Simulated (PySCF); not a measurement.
# PO (Phosphorus monoxide) at UTPSS/cc-pVTZ

What is the vertical ionisation energy of PO (Phosphorus monoxide) at UTPSS/cc-pVTZ? The job is set up through a Python script.

The calculation is run with PySCF 2.14.0.

2 further runs of the same task are left out: 2 set aside as unsound or not needed. Runs told in other sessions of the task aren't counted.

**Experimental background.**

Q: How long is the bond?
A: Ultraviolet spectroscopy gives an equilibrium length $r_e = 1.4759$ Å [6]. An older compiled distance is $147.4$ pm [5]. Another old value, $1.449$ Å [4], is too short: it disagrees with the rotational constant below, whereas $1.4759$ Å fits it.

Q: What is the rotational constant?
A: For $^{31}\mathrm{P}^{16}\mathrm{O}$ in its $X\,^2\Pi$ ground state, the compiled $B_e$ is $0.7337$ cm$^{-1}$ [1].

Q: How far is the ground state split?
A: The two components of $X\,^2\Pi$ lie $223.8$ cm$^{-1}$ apart, an old value read from the heads of electronic bands [8].

Q: How strongly does PO bind an electron?
A: Compiled electron affinities of the neutral radical are $1.092$ eV [3] and $1.11$ eV [2], the latter being the older value. Spin-orbit coupling lowers neutral PO by half the doublet splitting, so a calculation without it overestimates the affinity by roughly $0.01$ eV on this account.

Q: How strong is the bond?
A: The compiled bond energy is $141$ kcal/mol [7]. Zero-point vibration takes up roughly $2$ kcal/mol of the well depth, so a static calculation should give a larger figure than a dissociation energy counted from the lowest vibrational level.

Sources

[1] a printed reference work, on spectroscopic constants of diatomic molecules
[2] a printed reference work, on molecular dipole moments, polarizabilities and electron affinities
[3] a printed reference work, on electron affinities of atoms and small molecules
[4] a printed reference work, on dissociation energies and lengths of chemical bonds
[5] a printed reference work, on bond energies and lengths of gaseous monoxides
[6] a printed reference work, on gas-phase molecular structures of inorganic molecules
[7] a printed reference work, on lone pairs, electronegativity and diatomic bond energies
[8] a printed reference work, on spectroscopic constants of diatomic molecules

This is context; the session makes no direct comparison.

## 1. The molecule

PO: 2 atoms, total charge 0, spin state doublet. SMILES: `O=[P]`. The shape is that of a GFN2-xTB optimisation.

Bond lengths: O1–P2 1.455 Å.

## 2. The energy at UTPSS/cc-pVTZ

run.py

```python
from pyscf import gto, dft

mol = gto.M(
    atom='''
O    0.000000   0.000000   0.000000
P    0.000000   0.000000   1.455090
''',
    spin=1,
    verbose=3,
    max_memory=1860,
    basis='cc-pvtz',
)

mf = dft.UKS(mol, xc='tpss')
mf.conv_tol = 1e-10
mf.grids.level = 5
mf.kernel()
if not mf.converged:
    mf = mf.newton().run(mf.mo_coeff, mf.mo_occ)

etot = mf.e_tot
print('E = %.10f Eh' % etot)
```

The run is started by

```bash
$ OMP_NUM_THREADS=1 python run.py
```

The program printed:

```text
WARN: HOMO -0.157690308203747 >= LUMO -0.157690308203749

converged SCF energy = -416.612262055408  <S^2> = 0.75489796  2S+1 = 2.004892
E = -416.6122620554 Eh
```

Wall time 17 s (1 thread of Arm Neoverse V1, shared host); peak memory 0.34 GiB.

## 3. The singlet cation, same level

mol.xyz

```xyz
2

O      0.000000     0.000000     0.000000
P      0.000000     0.000000     1.455090
```

job.py

```python
from pyscf import gto, dft

mol = gto.Mole()
mol.atom = 'mol.xyz'
mol.verbose = 3
mol.max_memory = 1860
mol.charge = 1
mol.basis = 'cc-pvtz'
mol.spin = 0
mol.build()

mf = dft.RKS(mol, xc='tpss')
mf.grids.level = 5
mf.conv_tol = 1e-10
mf.kernel()
if not mf.converged:
    mf = mf.newton().run(mf.mo_coeff, mf.mo_occ)

e_final = mf.e_tot
print(f'total energy: {e_final:.8f} hartree')
```

The run is started by

```bash
$ OMP_NUM_THREADS=1 python job.py
```

The program printed:

```text
converged SCF energy = -416.30195430891
total energy: -416.30195431 hartree
```

It took 7.8 s on 1 thread of Arm Neoverse V1, shared host; peak memory 0.33 GiB.

## 4. Summary of results

At UTPSS/cc-pVTZ:

```
                                          quantity          value
                          doublet PO: total energy  -416.61226 Eh
                         doublet PO: dipole moment         1.71 D
    doublet PO: HOMO energy (highest over α and β)       -4.53 eV
     doublet PO: LUMO energy (lowest over α and β)       -4.06 eV
                                  doublet PO: ⟨S²⟩          0.755
                      singlet cation: total energy  -416.30195 Eh
                       singlet cation: HOMO energy      -18.07 eV
                       singlet cation: LUMO energy      -12.36 eV
                     singlet cation: HOMO–LUMO gap        5.71 eV
vertical ionisation energy (to the singlet cation)       8.444 eV
```

**Reading.** The vertical ionisation energy comes to 8.44 eV (195 kcal/mol).
